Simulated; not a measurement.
# CdS (wurtzite): the structure under pressure, part 3 of 4

The task, for CdS (wurtzite): follow the structure under pressure; the runs are relaxing cell and atoms and phonons.

DFT PBEsol, scalar-relativistic, plane waves, PAW. Earlier steps stand in the parts before.

## Step 5: Cell and atoms relaxed at 4 GPa

It takes the final geometry of step 4.

input.yaml

```yaml
crystal:
  lattice:
    - [4.081709393, 0.0, 0.0]
    - [-2.0408546965, 3.5348640252, 0.0]
    - [0.0, 0.0, 6.6437411061]
  atoms:
    - { symbol: Cd, position: [0.3333333333, 0.6666666667, 0.0003007793] }
    - { symbol: Cd, position: [0.6666666667, 0.3333333333, 0.5003007793] }
    - { symbol: S, position: [0.3333333333, 0.6666666667, 0.3766992207] }
    - { symbol: S, position: [0.6666666667, 0.3333333333, 0.8766992207] }
scf:
  occupations: { method: fixed }
output:
  forces: true
  stress: true
  eigenvalues: true
  write_density: true
  write_potential: true
  elf: true
  volumetric_format: npy
hamiltonian:
  xc: pbesol
basis:
  ecutwfc: 500
kpoints:
  mp_grid: { grid: [9, 9, 6] }
relax:
  f_tol: 0.001
  max_steps: 60
  cell: { stress_tol: 0.005, p_target: 4 }
```

Started as:

```
$ dft run input.yaml --threads 4 --pin off --max-ram 10240MiB --backend cpu --events-out ev --progress --plain --runs-dir out
```

What it wrote:

```text
Warning: RAYON_NUM_THREADS=4 ignored (pool sized by the plan → 4); use --threads N
[... 7 set-up lines as earlier in the session ...]
Crystal: 4 atoms, lattice volume = 95.858 Å³
Basis set: ecut = 500 eV, 2455 PW (Γ), exchange–correlation on 60×60×100 points (8 copies of the dense FFT grid, shifted against one another)
Bands: 32, of which v1, the nominal top of the filled ones, is band 26 counted from 1 (25 counted from 0)
[... 2 set-up lines as earlier in the session ...]
k-points: 48 of 486 (time reversal used)
[... 10 set-up lines as earlier in the session ...]
SCF iter   1: F=—  HF=-18140.448143 eV  |F-HF|=—  |Δ(HF+E_count)|=         —  Δρ=5.31e-3  dr2=3.50e-2  ethr=1.77e-3  ⟨swp⟩=5.0  Hψ=5220  notcnv=0  defer=188
preconditioner: auto → Resta (q_TF=auto, 2.464 Å⁻¹)  ε∞=4.8  [insulator: Δε(μ)=1.092 eV  Ē_g=11.680 eV  n_scr=22 (ndim 8)  ℏωp=22.8 eV  f_vac=0.117  ε∞_Penn≈4.8]
SCF iter   2: F=—  HF=-18140.439689 eV  |F-HF|=—  |Δ(HF+E_count)|=   8.45e-3  Δρ=1.99e-3  dr2=6.12e-3  ethr=6.72e-5  ⟨swp⟩=3.0  Hψ=2874  notcnv=0  defer=190
SCF iter   3: F=—  HF=-18140.438150 eV  |F-HF|=—  |Δ(HF+E_count)|=   1.54e-3  Δρ=4.87e-4  dr2=2.69e-4  ethr=1.18e-5  ⟨swp⟩=2.0  Hψ=2354  notcnv=0  defer=190
SCF iter   4: F=—  HF=-18140.438202 eV  |F-HF|=—  |Δ(HF+E_count)|=   5.25e-5  Δρ=2.13e-4  dr2=6.00e-5  ethr=5.17e-7  ⟨swp⟩=2.2  Hψ=2292  notcnv=0  defer=190
SCF iter   5: F=—  HF=-18140.438235 eV  |F-HF|=—  |Δ(HF+E_count)|=   3.21e-5  Δρ=4.82e-5  dr2=2.99e-6  ethr=1.15e-7  ⟨swp⟩=2.6  Hψ=2489  notcnv=0  defer=79
SCF iter   6: F=—  HF=-18140.438241 eV  |F-HF|=—  |Δ(HF+E_count)|=   6.09e-6  Δρ=1.25e-5  dr2=2.19e-7  ethr=5.76e-9  ⟨swp⟩=2.0  Hψ=2313  notcnv=0  defer=111
SCF iter   7: F=-18140.438241 eV  HF=-18140.438241 eV  |F-HF|=2.62e-8  |Δ(HF+E_count)|=   5.36e-7  Δρ=2.89e-6  dr2=1.13e-8  ethr=1.92e-10  ⟨swp⟩=14.1  Hψ=12126  notcnv=0
SCF 1 converged in 7 iterations: F = -18140.438241 eV  dr2 = 1.13e-8
relax step   1: F+E_penalty+E_count = -18140.43824123 eV  Δ(F+E_penalty+E_count) = +0.000e0 eV  max|allowed force component| = 6.945e-4 eV/Å  Δτ_max = 0.0000 Å  P = +1.998 GPa  Ω = 95.858 Å³  (7 SCF iters, dr2 threshold 1.00e-7 eV, accepted)
Crystal: 4 atoms, lattice volume = 93.026 Å³
Basis set: ecut = 500 eV, 2345 PW (Γ), exchange–correlation on 60×60×100 points (8 copies of the dense FFT grid, shifted against one another)
[... 2 set-up lines as earlier in the session ...]
iter 1 solved again at ethr=2.12e-6 eV; its pass at ethr=3.10e-3 eV (dr2=1.10e-3 eV) is discarded
SCF iter   1: F=—  HF=-18140.384002 eV  |F-HF|=—  |Δ(HF+E_count)|=         —  Δρ=1.00e-3  dr2=1.21e-3  ethr=2.12e-6  ⟨swp⟩=2.5  Hψ=6998  notcnv=0  defer=189
preconditioner: auto → Resta (q_TF=auto, 2.476 Å⁻¹)  ε∞=4.8  [insulator: Δε(μ)=1.228 eV  Ē_g=11.843 eV  n_scr=22 (ndim 8)  ℏωp=23.1 eV  f_vac=0.093  ε∞_Penn≈4.8]
SCF iter   2: F=—  HF=-18140.383710 eV  |F-HF|=—  |Δ(HF+E_count)|=   2.92e-4  Δρ=4.18e-4  dr2=2.45e-4  ethr=2.12e-6  ⟨swp⟩=2.1  Hψ=1786  notcnv=0  defer=176
SCF iter   3: F=—  HF=-18140.383685 eV  |F-HF|=—  |Δ(HF+E_count)|=   2.47e-5  Δρ=1.53e-4  dr2=3.21e-5  ethr=4.72e-7  ⟨swp⟩=2.0  Hψ=1767  notcnv=0  defer=87
SCF iter   4: F=—  HF=-18140.383699 eV  |F-HF|=—  |Δ(HF+E_count)|=   1.41e-5  Δρ=5.91e-5  dr2=4.50e-6  ethr=6.17e-8  ⟨swp⟩=3.0  Hψ=2536  notcnv=0  defer=99
SCF iter   5: F=-18140.383702 eV  HF=-18140.383702 eV  |F-HF|=5.37e-7  |Δ(HF+E_count)|=   2.74e-6  Δρ=1.68e-5  dr2=2.47e-7  ethr=7.69e-10  ⟨swp⟩=11.3  Hψ=12472  notcnv=0
SCF 2 converged in 5 iterations: F = -18140.383702 eV  dr2 = 2.47e-7
relax step   2: F+E_penalty+E_count = -18140.38370227 eV  Δ(F+E_penalty+E_count) = +5.454e-2 eV  max|allowed force component| = 1.242e-3 eV/Å  Δτ_max = 0.0001 Å  P = +4.251 GPa  Ω = 93.026 Å³  energy of the carried Pulay correction = +1.494e-4 eV  (5 SCF iters, dr2 threshold 4.00e-7 eV, accepted)
Crystal: 4 atoms, lattice volume = 93.333 Å³
Basis set: ecut = 500 eV, 2347 PW (Γ), exchange–correlation on 60×60×100 points (8 copies of the dense FFT grid, shifted against one another)
iter 1 solved again at ethr=5.86e-8 eV; its pass at ethr=3.10e-3 eV (dr2=3.05e-5 eV) is discarded
SCF iter   1: F=—  HF=-18140.391596 eV  |F-HF|=—  |Δ(HF+E_count)|=         —  Δρ=1.22e-4  dr2=1.65e-5  ethr=5.86e-8  ⟨swp⟩=2.0  Hψ=6338  notcnv=0  defer=190
preconditioner: auto → Resta (q_TF=auto, 2.475 Å⁻¹)  ε∞=4.8  [insulator: Δε(μ)=1.213 eV  Ē_g=11.834 eV  n_scr=22 (ndim 8)  ℏωp=23.1 eV  f_vac=0.096  ε∞_Penn≈4.8]
SCF iter   2: F=—  HF=-18140.391586 eV  |F-HF|=—  |Δ(HF+E_count)|=   9.44e-6  Δρ=5.13e-5  dr2=2.95e-6  ethr=3.16e-8  ⟨swp⟩=2.1  Hψ=1781  notcnv=0  defer=190
SCF iter   3: F=—  HF=-18140.391586 eV  |F-HF|=—  |Δ(HF+E_count)|=   6.43e-7  Δρ=1.85e-5  dr2=3.41e-7  ethr=5.67e-9  ⟨swp⟩=2.0  Hψ=1757  notcnv=0  defer=190
SCF iter   4: F=-18140.391586 eV  HF=-18140.391586 eV  |F-HF|=5.03e-9  |Δ(HF+E_count)|=   2.23e-8  Δρ=6.09e-6  dr2=5.39e-8  ethr=3.70e-10  ⟨swp⟩=12.0  Hψ=10895  notcnv=0
SCF 3 converged in 4 iterations: F = -18140.391586 eV  dr2 = 5.39e-8
relax step   3: F+E_penalty+E_count = -18140.39158580 eV  Δ(F+E_penalty+E_count) = -7.884e-3 eV  max|allowed force component| = 1.976e-3 eV/Å  Δτ_max = 0.0004 Å  P = +3.988 GPa  Ω = 93.333 Å³  energy of the carried Pulay correction = +1.330e-4 eV  (4 SCF iters, dr2 threshold 1.92e-7 eV, accepted)
Crystal: 4 atoms, lattice volume = 93.321 Å³
iter 1 solved again at ethr=4.92e-10 eV; its pass at ethr=3.10e-3 eV (dr2=2.56e-7 eV) is discarded
SCF iter   1: F=—  HF=-18140.391274 eV  |F-HF|=—  |Δ(HF+E_count)|=         —  Δρ=2.15e-5  dr2=2.36e-7  ethr=4.92e-10  ⟨swp⟩=3.0  Hψ=6396  notcnv=0  defer=78
preconditioner: auto → Resta (q_TF=auto, 2.475 Å⁻¹)  ε∞=4.8  [insulator: Δε(μ)=1.214 eV  Ē_g=11.834 eV  n_scr=22 (ndim 8)  ℏωp=23.1 eV  f_vac=0.096  ε∞_Penn≈4.8]
SCF iter   2: F=—  HF=-18140.391269 eV  |F-HF|=—  |Δ(HF+E_count)|=   4.93e-6  Δρ=1.12e-5  dr2=7.01e-8  ethr=4.53e-10  ⟨swp⟩=2.3  Hψ=2302  notcnv=0  defer=78
SCF iter   3: F=—  HF=-18140.391269 eV  |F-HF|=—  |Δ(HF+E_count)|=   4.35e-9  Δρ=2.74e-6  dr2=8.44e-9  ethr=1.35e-10  ⟨swp⟩=2.5  Hψ=2221  notcnv=0  defer=78
SCF iter   4: F=—  HF=-18140.391269 eV  |F-HF|=—  |Δ(HF+E_count)|=   1.52e-9  Δρ=9.49e-7  dr2=8.98e-10  ethr=1.62e-11  ⟨swp⟩=2.3  Hψ=2293  notcnv=0  defer=78
SCF iter   5: F=-18140.391269 eV  HF=-18140.391269 eV  |F-HF|=6.91e-11  |Δ(HF+E_count)|=  6.33e-10  Δρ=1.97e-7  dr2=4.78e-11  ethr=1.00e-12  ⟨swp⟩=9.1  Hψ=9009  notcnv=0
SCF 4 converged in 5 iterations: F = -18140.391269 eV  dr2 = 4.78e-11
relax step   4: F+E_penalty+E_count = -18140.39126897 eV  Δ(F+E_penalty+E_count) = +3.168e-4 eV  max|allowed force component| = 1.528e-3 eV/Å  Δτ_max = 0.0002 Å  P = +3.999 GPa  Ω = 93.321 Å³  energy of the carried Pulay correction = +1.337e-4 eV  (5 SCF iters, dr2 threshold 4.72e-10 eV, accepted)
Crystal: 4 atoms, lattice volume = 93.319 Å³
iter 1 solved again at ethr=7.95e-10 eV; its pass at ethr=3.10e-3 eV (dr2=4.13e-7 eV) is discarded
SCF iter   1: F=—  HF=-18140.391248 eV  |F-HF|=—  |Δ(HF+E_count)|=         —  Δρ=2.91e-5  dr2=3.43e-7  ethr=7.95e-10  ⟨swp⟩=2.9  Hψ=6327  notcnv=0  defer=78
SCF iter   2: F=—  HF=-18140.391243 eV  |F-HF|=—  |Δ(HF+E_count)|=   4.69e-6  Δρ=1.57e-5  dr2=1.08e-7  ethr=6.60e-10  ⟨swp⟩=1.6  Hψ=2015  notcnv=0  defer=78
SCF iter   3: F=—  HF=-18140.391243 eV  |F-HF|=—  |Δ(HF+E_count)|=   9.75e-9  Δρ=1.82e-6  dr2=4.67e-9  ethr=2.09e-10  ⟨swp⟩=2.5  Hψ=2289  notcnv=0  defer=78
SCF iter   4: F=—  HF=-18140.391243 eV  |F-HF|=—  |Δ(HF+E_count)|=  8.88e-10  Δρ=5.59e-7  dr2=2.91e-10  ethr=8.98e-12  ⟨swp⟩=2.2  Hψ=2307  notcnv=0  defer=78
SCF iter   5: F=-18140.391243 eV  HF=-18140.391243 eV  |F-HF|=1.46e-11  |Δ(HF+E_count)|=  1.56e-10  Δρ=2.82e-7  dr2=5.41e-11  ethr=1.00e-12  ⟨swp⟩=9.2  Hψ=8609  notcnv=0
SCF 5 converged in 5 iterations: F = -18140.391243 eV  dr2 = 5.41e-11
relax step   5: F+E_penalty+E_count = -18140.39124286 eV  Δ(F+E_penalty+E_count) = +2.611e-5 eV  max|allowed force component| = 8.912e-5 eV/Å  Δτ_max = 0.0004 Å  P = +4.000 GPa  Ω = 93.319 Å³  energy of the carried Pulay correction = +1.337e-4 eV  (5 SCF iters, dr2 threshold 1.46e-10 eV, accepted)
[... 1 set-up line as earlier in the session ...]
iter 1 solved again at ethr=1.17e-7 eV; its pass at ethr=3.10e-3 eV (dr2=6.11e-5 eV) is discarded
SCF iter   1: F=—  HF=-18140.391122 eV  |F-HF|=—  |Δ(HF+E_count)|=         —  Δρ=1.83e-5  dr2=3.12e-8  ethr=1.17e-7  ⟨swp⟩=3.0  Hψ=9130  notcnv=0  defer=190
SCF iter   2: F=—  HF=-18140.391124 eV  |F-HF|=—  |Δ(HF+E_count)|=   2.38e-6  Δρ=9.17e-6  dr2=1.02e-8  ethr=6.00e-11  ⟨swp⟩=2.5  Hψ=2735  notcnv=0  defer=184
SCF iter   3: F=—  HF=-18140.391124 eV  |F-HF|=—  |Δ(HF+E_count)|=   2.04e-8  Δρ=2.02e-6  dr2=4.48e-10  ethr=1.96e-11  ⟨swp⟩=2.1  Hψ=2714  notcnv=0  defer=184
SCF iter   4: F=—  HF=-18140.391124 eV  |F-HF|=—  |Δ(HF+E_count)|=  5.78e-10  Δρ=1.62e-7  dr2=1.05e-11  ethr=8.61e-13 (applied; sched 1.00e-12)  ⟨swp⟩=2.4  Hψ=2470  notcnv=0  defer=184
SCF iter   5: F=—  HF=-18140.391124 eV  |F-HF|=—  |Δ(HF+E_count)|=  3.64e-12  Δρ=2.69e-8  dr2=1.06e-12  ethr=2.02e-14 (applied; sched 1.00e-12)  ⟨swp⟩=2.0  Hψ=2655  notcnv=0  defer=184
SCF iter   6: F=-18140.391124 eV  HF=-18140.391124 eV  |F-HF|=0.00e0  |Δ(HF+E_count)|=  3.64e-12  Δρ=1.18e-8  dr2=1.83e-13  ethr=1.00e-12  ⟨swp⟩=9.2  Hψ=7708  notcnv=0
SCF 6 converged in 6 iterations: F = -18140.391124 eV  dr2 = 1.83e-13
relax step   6: F+E_penalty+E_count = -18140.39112396 eV  Δ(F+E_penalty+E_count) = +1.189e-4 eV  max|allowed force component| = 9.057e-5 eV/Å  Δτ_max = 0.0000 Å  P = +3.998 GPa  Ω = 93.319 Å³  stress off target by 2.74e-3 GPa  SCF on the basis re-selected at this cell (its energy is not comparable with the rows above)  (6 SCF iters)
basis re-selected at this cell: Δ(F+E_penalty+E_count) = +1.189e-4 eV, ΔP = -0.002 GPa vs the last step (what re-selecting the basis moved, of the pressure what is left beyond the Pulay correction that the steps carried, after the strain that the cell walked since its last selection, with what the two solves' SCF thresholds leave and, on support functions, any second-order correction that the steps lacked; it is no measure of the basis error at this ecutwfc). This SCF's stress stands 2.74e-3 GPa from its target on what of the cell is left free (relax.cell.stress_tol is 5.00e-3 GPa) and its largest allowed force component is 9.06e-5 eV/Å (relax.f_tol is 1.00e-3 eV/Å): within both
SCF converged after 6 iterations
Free energy (F): -18140.391124 eV
Harris-Foulkes:  -18140.391124 eV  (|F-HF|=0.00e0)
Internal energy: -18140.391124 eV  (E = F + TS)
E sigma→0 (E₀):  -18140.391124 eV
Fermi energy:    7.705986 eV
--- Per-component energies (eV) ---
  E_band       = -980.670433
  E_kinetic    = 1226.175578
  E_local      = -7851.236612  (includes V_loc(G=0)·N_el)
  E_nonlocal   = 130.495367
  E_hartree    = 3610.539431
  E_xc         = -544.257849
  E_vxc        = -618.294671  (∫ρ·V_xc dr)
  E_paw        = -9196.072670  (= ΣΔE_a)
  E_vpaw       = -1088.888997  (= ΣTr[D̂ρ^β])
  E_aug_tail   = 0.000012  (compensation charges beyond the density's cutoff)
  E_ewald      = -5516.842199
  E_core_change = 0.807818  (= ΣΔE_core)
  E_smearing   = -0.000000  (= −TS)
  E_closure    = 0.000000  (closes the sum)
  Σ components = -18140.391124   (vs F -18140.391124, Δ=0.00e0)
--- Forces (eV/Å), atoms counted from 1 ---
  atom   1  Cd     0.00000000    -0.00000000    -0.00009046
  atom   2  Cd     0.00000000     0.00000000    -0.00009046
  atom   3  S      0.00000000    -0.00000000     0.00009067
  atom   4  S      0.00000000     0.00000000     0.00009067
  max |Σ_I F_I| component: 4.29e-7 eV/Å
--- Stress (GPa, compression-positive) ---
        3.997257      -0.000000       0.000000
        0.000000       3.997257      -0.000000
        0.000000      -0.000000       3.999322
  P = ⅓ Tr σ = 3.9979 GPa (39.979 kbar)
--- Band table (eV; the first three rows and the last of 48) ---
  k-point 0: bands = ["-93.6309", "-93.6309", "-54.7336", "-54.7336", "-54.7336", "-54.7334", "-54.7334", "-54.7327", "-5.0806", "-4.5712", "-0.2528", "-0.2422", "-0.2422", "-0.1419", "-0.1419", "0.2608", "0.2608", "0.3736", "0.3736", "0.7646", "2.8490", "6.8426", "6.8426", "7.6426", "7.7060", "7.7060", "8.9190", "10.4547", "14.0468", "14.0468", "14.3212", "15.2047"]
  k-point 1: bands = ["-93.6309", "-93.6309", "-54.7336", "-54.7336", "-54.7335", "-54.7335", "-54.7335", "-54.7327", "-5.0458", "-4.6038", "-0.2376", "-0.2376", "-0.2343", "-0.1508", "-0.1508", "0.2702", "0.2702", "0.3679", "0.3679", "0.5725", "3.2135", "6.8964", "6.8964", "7.0575", "7.6436", "7.6436", "9.4515", "10.4943", "14.0565", "14.0742", "14.0742", "15.0531"]
  k-point 2: bands = ["-93.6309", "-93.6309", "-54.7336", "-54.7336", "-54.7335", "-54.7335", "-54.7334", "-54.7329", "-4.9509", "-4.6947", "-0.2234", "-0.2234", "-0.1735", "-0.1735", "-0.1661", "0.2407", "0.2945", "0.2945", "0.3510", "0.3510", "4.0381", "6.0769", "7.0460", "7.0460", "7.4768", "7.4768", "10.1849", "10.5821", "13.6828", "14.1820", "14.1820", "14.4338"]
  k-point 47: bands = ["-93.6309", "-93.6309", "-54.7341", "-54.7341", "-54.7340", "-54.7340", "-54.7330", "-54.7330", "-4.4515", "-4.4515", "-0.0289", "-0.0289", "-0.0067", "-0.0067", "0.2610", "0.2610", "0.2767", "0.2767", "0.9597", "0.9597", "3.2946", "3.2946", "4.9373", "4.9373", "6.4173", "6.4173", "12.0938", "12.0938", "13.6370", "13.6370", "14.2375", "14.2375"]
--- Relaxed structure (5 steps of the walk, 5 accepted, 1 SCFs on fresh bases) ---
  F+E_penalty+E_count = -18140.39112396 eV   max|allowed force component| = 9.057e-5 eV/Å   (the final SCF, on the basis selected at the relaxed cell)
  cell:  # Å, volume = 93.3195 Å³
    - [4.044423331449968, 1.8321827592118916e-33, 1.3741370694089189e-33]
    - [-2.022211665724984, 3.5025733486941624, -1.1500344610520092e-18]
    - [3.727772710909251e-34, -2.16147811283537e-18, 6.5876179210164025]
  atoms:
    - { symbol: Cd, position: [0.33333333333333337, 0.6666666666666667, 0.00043415984969619637] }
    - { symbol: Cd, position: [0.6666666666666667, 0.33333333333333337, 0.5004341598496963] }
    - { symbol: S, position: [0.33333333333333337, 0.6666666666666667, 0.37656584015030375] }
    - { symbol: S, position: [0.6666666666666667, 0.33333333333333337, 0.8765658401503039] }
```

Run time: 30 s. Hardware: 4 threads of Arm Neoverse V1, shared host; peak memory 0.5 GiB.

Step by step:

| step | energy from step 1 (eV/cell) | largest force component (eV/Å) | pressure (GPa) | volume (Å³) |
| --- | --- | --- | --- | --- |
| 1 | 0.0000 | 0.0007 | 2.00 | 95.86 |
| 2 | 0.0545 | 0.0012 | 4.25 | 93.03 |
| 3 | 0.0467 | 0.0020 | 3.99 | 93.33 |
| 4 | 0.0470 | 0.0015 | 4.00 | 93.32 |
| 5 | 0.0470 | 0.0001 | 4.00 | 93.32 |
| 6 | 0.0471 | 0.0001 | 4.00 | 93.32 |

Step 1 is the start. Step 6 repeats the geometry before it on a plane-wave basis chosen anew for that cell, so its energy need not be comparable with the rows above.

«Before» is this run's own start.

|  | before | after | change |
| --- | --- | --- | --- |
| a (Å) | 4.082 | 4.044 | -0.9 % |
| b (Å) | 4.082 | 4.044 | -0.9 % |
| c (Å) | 6.644 | 6.588 | -0.8 % |
| volume (Å³/atom) | 23.96 | 23.33 | -2.6 % |
| shortest distance (Å) | 2.496 | 2.474 | -0.9 % |
| space group (0.01 Å) | P6_3mc | P6_3mc | same |

Forces and stress were held to the start's 12 operations: a distortion of lower symmetry was not tested.

Density in a lattice plane of the grid's cell (edges 4.04 and 6.59 Å, at 0.333 of the third edge), which holds Cd and S.

Values in e/Å³, 12 rows by 8 columns:
```
 0.24  0.16  0.17  0.34  1.00  0.69  0.98  0.76
 0.17  0.08  0.09  0.28  0.93  0.76  0.98  0.68
 0.08  0.03  0.04  0.13  0.45  0.87  0.75  0.31
 0.05  0.03  0.03  0.08  0.24  0.48  0.41  0.17
 0.10  0.06  0.06  0.16  1.40  6.94  4.88  0.62
 0.20  0.15  0.15  0.30  4.20 22.25 15.66  1.58
 0.24  0.27  0.26  0.26  1.37  6.76  4.75  0.64
 0.17  0.24  0.22  0.16  0.18  0.32  0.27  0.16
 0.08  0.12  0.11  0.07  0.05  0.05  0.05  0.05
 0.06  0.08  0.07  0.05  0.04  0.03  0.03  0.04
 0.10  0.15  0.13  0.10  0.11  0.15  0.14  0.10
 0.20  0.24  0.22  0.22  0.46  0.76  0.68  0.35
```
Columns run along the first of these edges and rows up along the second, over one cell in 8 and 12 even steps from the bottom left corner. Atoms in the plane (fractional): Cd at (0.67, 0.50), S at (0.67, 0.88).

ELF in the same plane.

Values, 12 rows by 8 columns:
```
0.37 0.14 0.16 0.61 0.84 0.22 0.50 0.84
0.47 0.11 0.16 0.66 0.81 0.29 0.51 0.82
0.28 0.04 0.08 0.44 0.76 0.86 0.84 0.69
0.09 0.02 0.03 0.13 0.18 0.17 0.17 0.18
0.13 0.13 0.12 0.15 0.33 0.53 0.47 0.25
0.19 0.45 0.38 0.17 0.45 0.86 0.72 0.33
0.37 0.68 0.63 0.22 0.30 0.53 0.47 0.21
0.48 0.67 0.64 0.33 0.16 0.22 0.20 0.17
0.28 0.44 0.41 0.20 0.07 0.07 0.07 0.09
0.09 0.14 0.13 0.07 0.04 0.04 0.04 0.04
0.13 0.17 0.16 0.14 0.32 0.49 0.46 0.24
0.19 0.18 0.17 0.32 0.78 0.81 0.82 0.68
```
Columns run along the first of these edges and rows up along the second, over one cell in 8 and 12 even steps from the bottom left corner. Atoms in the plane (fractional): Cd at (0.67, 0.50), S at (0.67, 0.88).

Both are smooth fields of the valence electrons: close to the nuclei they are not physical.

The highest ELF values outside the cores: 0.88 in the shell around S, 0.7 Å from S.

## Step 6: Zone-centre phonons at 0 GPa

It takes the final geometry of step 2.

input.yaml

```yaml
crystal:
  lattice:
    - [4.1238467113, 0.0, 0.0]
    - [-2.0619233557, 3.5713560133, 0.0]
    - [0.0, 0.0, 6.7099194866]
  atoms:
    - { symbol: Cd, position: [0.3333333333, 0.6666666667, 0.0002225635] }
    - { symbol: Cd, position: [0.6666666667, 0.3333333333, 0.5002225635] }
    - { symbol: S, position: [0.3333333333, 0.6666666667, 0.3767774365] }
    - { symbol: S, position: [0.6666666667, 0.3333333333, 0.8767774365] }
scf:
  occupations: { method: fixed }
output: {}
hamiltonian:
  xc: pbesol
basis:
  ecutwfc: 500
kpoints:
  mp_grid: { grid: [9, 9, 6] }
phonons:
  method: dfpt
  dielectric: false
  eigenvectors: false
```

Started as:

```
$ dft run input.yaml --threads 4 --pin off --max-ram 10240MiB --backend cpu --events-out ev --progress --plain --runs-dir out
```

What it wrote, cut to the lines that bear on the results:

```text
Warning: RAYON_NUM_THREADS=4 ignored (pool sized by the plan → 4); use --threads N
[...]
[... 4 set-up lines as earlier in the session ...]
[...]
Crystal: 4 atoms, lattice volume = 98.822 Å³
[...]
  ASR residual: 5.333e-5 → 0.000e0 eV/Å²; symmetrization residual: 1.353e-5 eV/Å²
  ASR residual per site (eV/Å²): 5.33e-5 5.33e-5 2.23e-5 2.23e-5
  Γ frequencies (cm⁻¹): 0.00 0.00 0.00 41.82 41.82 132.89 228.67 236.29 236.29 249.11 249.11 295.15
  non-analytic LO–TO correction: not included (Born effective charges unavailable; polar crystals: no LO–TO splitting at Γ)
```

It took 74 s on 4 threads of Arm Neoverse V1, shared host; peak memory 1.7 GiB.

The optical modes at Γ, the three translations left out (i: imaginary):

```csv
cm⁻¹,modes
42,2
133,1
229,1
236,2
249,2
295,1
```

## Step 7: Zone-centre phonons at 1 GPa

It takes the final geometry of step 3.

input.yaml

```yaml
crystal:
  lattice:
    - [4.1022355246, 0.0, 0.0]
    - [-2.0511177623, 3.5526401766, 0.0]
    - [0.0, 0.0, 6.6750239006]
  atoms:
    - { symbol: Cd, position: [0.3333333333, 0.6666666667, 0.0002424624] }
    - { symbol: Cd, position: [0.6666666667, 0.3333333333, 0.5002424624] }
    - { symbol: S, position: [0.3333333333, 0.6666666667, 0.3767575376] }
    - { symbol: S, position: [0.6666666667, 0.3333333333, 0.8767575376] }
scf:
  occupations: { method: fixed }
output: {}
hamiltonian:
  xc: pbesol
basis:
  ecutwfc: 500
kpoints:
  mp_grid: { grid: [9, 9, 6] }
phonons:
  method: dfpt
  dielectric: false
  eigenvectors: false
```

Started as:

```
$ dft run input.yaml --threads 4 --pin off --max-ram 10240MiB --backend cpu --events-out ev --progress --plain --runs-dir out
```

What it wrote, cut to the lines that bear on the results:

```text
Warning: RAYON_NUM_THREADS=4 ignored (pool sized by the plan → 4); use --threads N
[...]
[... 4 set-up lines as earlier in the session ...]
[...]
Crystal: 4 atoms, lattice volume = 97.280 Å³
[...]
  ASR residual: 5.139e-5 → 0.000e0 eV/Å²; symmetrization residual: 1.421e-5 eV/Å²
  ASR residual per site (eV/Å²): 5.14e-5 5.14e-5 2.15e-5 2.15e-5
  Γ frequencies (cm⁻¹): 0.00 0.00 0.00 39.87 39.87 134.67 235.60 243.08 243.08 256.39 256.39 301.97
  non-analytic LO–TO correction: not included (Born effective charges unavailable; polar crystals: no LO–TO splitting at Γ)
```

Wall time 76 s (4 threads of Arm Neoverse V1, shared host); peak memory 1.6 GiB.

The optical modes at Γ, the three translations left out (i: imaginary):

```csv
cm⁻¹,THz,modes
40,1.20,2
135,4.04,1
236,7.06,1
243,7.29,2
256,7.69,2
302,9.05,1
```

(Continued in part 4 of 4.)
